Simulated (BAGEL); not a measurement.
# SiF2 (SMILES F[Si]F): HF/3-21G (density fitting with qzvpp-jkfit)

What is the vertical singlet–triplet gap of SiF2 at HF/3-21G (density fitting with qzvpp-jkfit)? 

The calculation is run with BAGEL 1.2.2.

5 further runs of the same task are left out: 5 set aside as unsound or not needed. Runs told in other sessions of the task aren't counted.

**What is known from experiment.**

The species is the free difluorosilylene molecule, with a singlet ground state, X ¹A₁. All values are taken from reference works.

Geometry offers the most direct comparison. Microwave spectroscopy gives an equilibrium Si–F distance of 1.590 Å and an equilibrium F–Si–F angle of 100.8° [5], which correspond to the minimum of a calculated potential surface. The effective r₀ angle is 101.0° [4]. The rotational constants A₀ = 1.021, B₀ = 0.294 and C₀ = 0.228 cm⁻¹ [4] belong to the ground vibrational level, so constants computed from a static geometry differ from them by vibrational averaging.

For the gas, the symmetric stretch is given as 853 cm⁻¹ and the bend as 344 cm⁻¹ [3]. A second compilation puts the bend at 345 cm⁻¹, listed with matrix data but possibly from gas-phase work, and the symmetric and antisymmetric stretches of the matrix-isolated molecule at 851.5 and 864.6 cm⁻¹ [2]. These are observed fundamentals. Harmonic frequencies should lie above them, by roughly 10 cm⁻¹ for the stretches and less for the bend. The matrix values also contain a shift due to the host, which a calculation on the free molecule leaves out.

The electric dipole moment of the singlet is 1.23 ± 0.02 D [1].

Two excited states have r₀ structures from electronic spectroscopy. The triplet ³B₁ has a bond length of 1.586 Å and an angle of 113.1°, and the singlet ¹B₁ has 1.601 Å and 115.9° [3]. The origin T₀₀ of the triplet lies 26319.478 cm⁻¹ above the ground state [3]. It connects the lowest vibrational levels of the two states, so its counterpart is the adiabatic energy difference corrected for the change in zero-point energy, not the vertical excitation energy. The singlet A ¹B₁ is excited from the ground state at 225 nm in laser-induced fluorescence on fluorine-containing plasmas [6]. That wavelength marks a vibronic transition and is likewise no measure of the vertical energy.

The enthalpy of formation is much less settled. The values for the gas are −638 ± 6 kJ/mol at 298 K [9], −619 ± 17 kJ/mol from tensimetric work [7], −587.85 kJ/mol [8] and −582 kJ/mol from transpiration measurements [7]. The first two agree within their uncertainties. The last two are older values and carry less weight. With 56 kJ/mol between the extremes, the set can expose a gross error in a computed enthalpy but cannot rank good methods.

The first ionisation energy of 11.29 ± 0.1 eV, from retarding-potential-difference electron impact [10], is an old threshold. Later values are lower, near 10.8 eV, and it is a poor target for calculation.

Sources

[1] a printed reference work, on gas-phase electric dipole moments of inorganic molecules
[2] a printed reference work, on vibrational frequencies of triatomic metal halides
[3] a printed reference work, on spectroscopy of triatomic heavy carbene analogs
[4] a printed reference work, on rotational constants and geometry of small molecules
[5] a printed reference work, on gas-phase molecular structures of inorganic molecules
[6] a printed reference work, on laser-induced fluorescence detection of plasma species
[7] a printed reference work, on structures and heats of formation of silylenes
[8] a printed reference work, on thermochemical and exergy tables of inorganic chemicals
[9] a printed reference work, on enthalpies of formation of free radicals
[10] a printed reference work, on ionization and appearance potentials of silicon compounds

This is context; the session makes no direct comparison.

**1. The molecule**

SiF2: 3 atoms, total charge 0, spin state singlet. As SMILES, `F[Si]F`. The coordinates come from a PBE0-D4/def2-TZVP relaxation.

Bond lengths: F1–Si2 1.602 Å, Si2–F3 1.602 Å. Angles: F1–Si2–F3 100.6°.

**2. A single-point energy at HF/3-21G (density fitting with qzvpp-jkfit)**

File input.json:

```json
{ "bagel" : [

{
  "title" : "molecule",
  "basis" : "3-21g",
  "df_basis" : "qzvpp-jkfit",
  "angstrom" : true,
  "geometry" : [
    { "atom" : "F", "xyz" : [    0.166300,    1.246800,    0.229400 ] },
    { "atom" : "Si", "xyz" : [   -0.594900,   -0.046400,   -0.330100 ] },
    { "atom" : "F", "xyz" : [    0.428600,   -1.200400,    0.100700 ] }
  ]
},
{
  "title" : "hf"
},
{
  "title" : "print",
  "file" : "orbitals.molden",
  "orbitals" : true
}

]}
```

Launch:

```console
$ BAGEL_NUM_THREADS=1 BAGEL input.json > input.out
```

The program printed:

```text
* using 1 threads per process

  ===============================================================
  ===============================================================

  *** Geometry ***

  { "atom" : "F", "xyz" : [      0.314261,      2.356111,      0.433503 ] },
  { "atom" : "Si", "xyz" : [     -1.124198,     -0.087683,     -0.623799 ] },
  { "atom" : "F", "xyz" : [      0.809937,     -2.268427,      0.190295 ] },

  Number of auxiliary basis functions:      282

  Since a DF basis is specified, we compute 2- and 3-index integrals:
    o Being stored without compression. Storage requirement is 0.002 GB

  Number of basis functions:       31
  Number of electrons      :       32

    * METHOD: MOLECULE                             0.05

  *** RHF ***

  === Nuclear Repulsion ===
   100.6584136052

      * DIIS with orbital gradients will be used.

  === RHF iteration (3-21g) ===
      0       -485.14563069          0.04393327           0.01
      1       -485.25111949          0.02754165           0.01
      2       -485.29839916          0.00130509           0.01
      3       -485.29888588          0.00031340           0.01
      4       -485.29891416          0.00006798           0.01
      5       -485.29891518          0.00001197           0.01
      6       -485.29891521          0.00000209           0.01
      7       -485.29891521          0.00000059           0.01
      8       -485.29891521          0.00000017           0.01
      9       -485.29891521          0.00000002           0.01
     10       -485.29891521          0.00000001           0.01
    * SCF iteration converged.

    * Permanent dipole moment:
           (    0.522033,     0.040707,     0.289666) a.u.

    * METHOD: HF                                   0.12

    * METHOD: PRINT                                0.00

  ===============================================================
```

Run time: 0.31 s. Hardware: 1 thread of Arm Neoverse V1, shared host.

**3. The triplet at the same level**

File job.json:

```json
{ "bagel" : [

{
  "title" : "molecule",
  "basis" : "3-21g",
  "df_basis" : "qzvpp-jkfit",
  "angstrom" : true,
  "geometry" : [
    { "atom" : "F", "xyz" : [    0.166300,    1.246800,    0.229400 ] },
    { "atom" : "Si", "xyz" : [   -0.594900,   -0.046400,   -0.330100 ] },
    { "atom" : "F", "xyz" : [    0.428600,   -1.200400,    0.100700 ] }
  ]
},
{
  "title" : "uhf",
  "nopen" : 2
},
{
  "title" : "print",
  "file" : "orbitals.molden",
  "orbitals" : true
}

]}
```

Launch:

```console
$ BAGEL_NUM_THREADS=1 BAGEL job.json > job.out
```

The program printed:

```text
* using 1 threads per process

  ===============================================================
  ===============================================================

  *** Geometry ***

  { "atom" : "F", "xyz" : [      0.314261,      2.356111,      0.433503 ] },
  { "atom" : "Si", "xyz" : [     -1.124198,     -0.087683,     -0.623799 ] },
  { "atom" : "F", "xyz" : [      0.809937,     -2.268427,      0.190295 ] },

  Number of auxiliary basis functions:      282

  Since a DF basis is specified, we compute 2- and 3-index integrals:
    o Being stored without compression. Storage requirement is 0.002 GB

  Number of basis functions:       31
  Number of electrons      :       32

    * METHOD: MOLECULE                             0.05

  *** Open-shell HF ***

  === Nuclear Repulsion ===
   100.6584136052

      * DIIS with orbital gradients will be used.

  === UHF iteration (3-21g) ===
      0       -485.03923552          0.08032573           0.01
      1       -485.15293269          0.04886325           0.01
      2       -485.18267289          0.02749811           0.01
      3       -485.19533378          0.00103827           0.01
      4       -485.19555560          0.00024138           0.01
      5       -485.19557334          0.00009217           0.01
      6       -485.19557781          0.00002625           0.01
      7       -485.19557835          0.00000576           0.02
      8       -485.19557838          0.00000194           0.01
      9       -485.19557838          0.00000086           0.01
     10       -485.19557838          0.00000032           0.01
     11       -485.19557838          0.00000013           0.01
     12       -485.19557838          0.00000004           0.02
     13       -485.19557838          0.00000002           0.01
     14       -485.19557838          0.00000001           0.02
     15       -485.19557838          0.00000001           0.01
    * SCF iteration converged.

    * S^2 (UHF) is 2.0027

    * Permanent dipole moment:
           (    1.260284,     0.098294,     0.699310) a.u.

    * METHOD: UHF                                  0.28

    * METHOD: PRINT                                0.00

  ===============================================================
```

It took 0.46 s on 1 thread of Arm Neoverse V1, shared host.

**4. What came out**

Level: HF/3-21G (density fitting with qzvpp-jkfit).

| quantity | value |
| --- | --- |
| singlet: total energy | -485.29892 Eh |
| singlet: dipole moment | 1.52 D |
| singlet: HOMO energy | -10.94 eV |
| singlet: LUMO energy | 1.15 eV |
| singlet: HOMO–LUMO gap | 12.09 eV |
| triplet: total energy | -485.19558 Eh |
| triplet: dipole moment | 3.67 D |
| triplet: ⟨S²⟩ | 2.003 |
| vertical energy of the triplet above the singlet | 2.812 eV |

In words: At this shape the triplet lies 2.81 eV (65 kcal/mol) above the singlet.
